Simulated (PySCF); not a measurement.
# CH2Cl2: the cost of one run

Program: PySCF 2.14.0. Level of theory: levels as typed in each script, gas phase, geometry from GFN2-xTB. These are calculated values, not measurements.

**1. Where the work starts**

SMILES `ClCCl`, 5 atoms, charge 0, spin multiplicity 1.

Bond lengths: Cl1–C2 1.772 Å, C2–Cl3 1.771 Å, C2–H4 1.089 Å, C2–H5 1.089 Å. Angles: Cl1–C2–Cl3 111.2°, Cl1–C2–H4 108.4°, Cl1–C2–H5 108.4°, Cl3–C2–H4 108.4°, Cl3–C2–H5 108.4°, H4–C2–H5 112.1°.

As a file:

```
Cl    1.46189   -0.21955    0.00000
C    -0.00002    0.78103    0.00001
Cl   -1.46188   -0.21955    0.00000
H     0.00004    1.38926    0.90301
H    -0.00004    1.38925   -0.90304
```

**2. Stretching a bond (def2-svpd)**

Contents of input.py:

```python
import numpy as np
from pyscf import gto, scf, mcscf

mol = gto.M(atom='''
Cl     1.46189    -0.21955     0.00000
C     -0.00002     0.78103     0.00001
Cl    -1.46188    -0.21955     0.00000
H      0.00004     1.38926     0.90301
H     -0.00004     1.38925    -0.90304
''', basis='def2-svpd', charge=0, spin=0, verbose=4)
# stretch the bond between atoms 2 and 4, from long to short, fragments rigid
a, b, move = 1, 3, [3]
xyz = mol.atom_coords(unit='Angstrom')
u = xyz[b] - xyz[a]
r0 = np.linalg.norm(u)
rows, last, dm_u = [], None, None
for r in [3.0, 2.35, 1.93, 1.66, 1.44, 1.28, 1.18, 1.07, 0.98]:
    new = xyz.copy()
    new[move] += u / r0 * (r - r0)
    m = mol.set_geom_(new, unit='Angstrom', inplace=False)
    rhf = scf.RHF(m).density_fit(auxbasis='def2-universal-jkfit').run()
    uhf = scf.UHF(m).density_fit(auxbasis='def2-universal-jkfit').newton()
    if dm_u is None:
        c = rhf.mo_coeff
        h = m.nelectron // 2 - 1
        ca, cb = c.copy(), c.copy()
        ca[:, h], cb[:, h] = (c[:, h] + c[:, h + 1]) / 2**.5, (c[:, h] - c[:, h + 1]) / 2**.5
        dm_u = np.array([x[:, :h + 1] @ x[:, :h + 1].T for x in (ca, cb)])
    uhf.kernel(dm0=dm_u)
    for _ in range(3):
        c, _, stable, _ = uhf.stability(return_status=True)
        if stable:
            break
        uhf.kernel(c, uhf.mo_occ)
    dm_u = uhf.make_rdm1()
    mc = mcscf.CASSCF(rhf, 2, 2)
    mc.natorb = True
    mc.fix_spin_(ss=0)
    guess = mcscf.addons.make_natural_orbitals(uhf)[1] if last is None else mcscf.project_init_guess(mc, last.mo_coeff, last.mol)
    mc.kernel(guess)
    last = mc
    act = slice(mc.ncore, mc.ncore + mc.ncas)
    print('r %.3f  RHF %.6f  UHF %.6f  <S^2> %.3f  CASSCF %.6f  occupations' % (r, rhf.e_tot, uhf.e_tot, uhf.spin_square()[0], mc.e_tot), mc.mo_occ[act].round(4))
    rows.append((new, rhf.e_tot, uhf.e_tot, uhf.spin_square()[0], mc.e_tot, mc.mo_occ[act], mc.mo_coeff[:, act], dm_u[0] - dm_u[1], rhf.converged and uhf.converged and mc.converged))
    np.savez('result.npz', **{k: [row[i] for row in rows] for i, k in enumerate('xyz rhf uhf s2 cas occ c spin ok'.split())})
```

Started as:

```
OMP_NUM_THREADS=1 python input.py
```

Q: Estimate wall time and peak memory on 1 thread of Intel Xeon Platinum 8488C (Sapphire Rapids), shared host.

About 2 min, with a peak of 0.22 GiB.
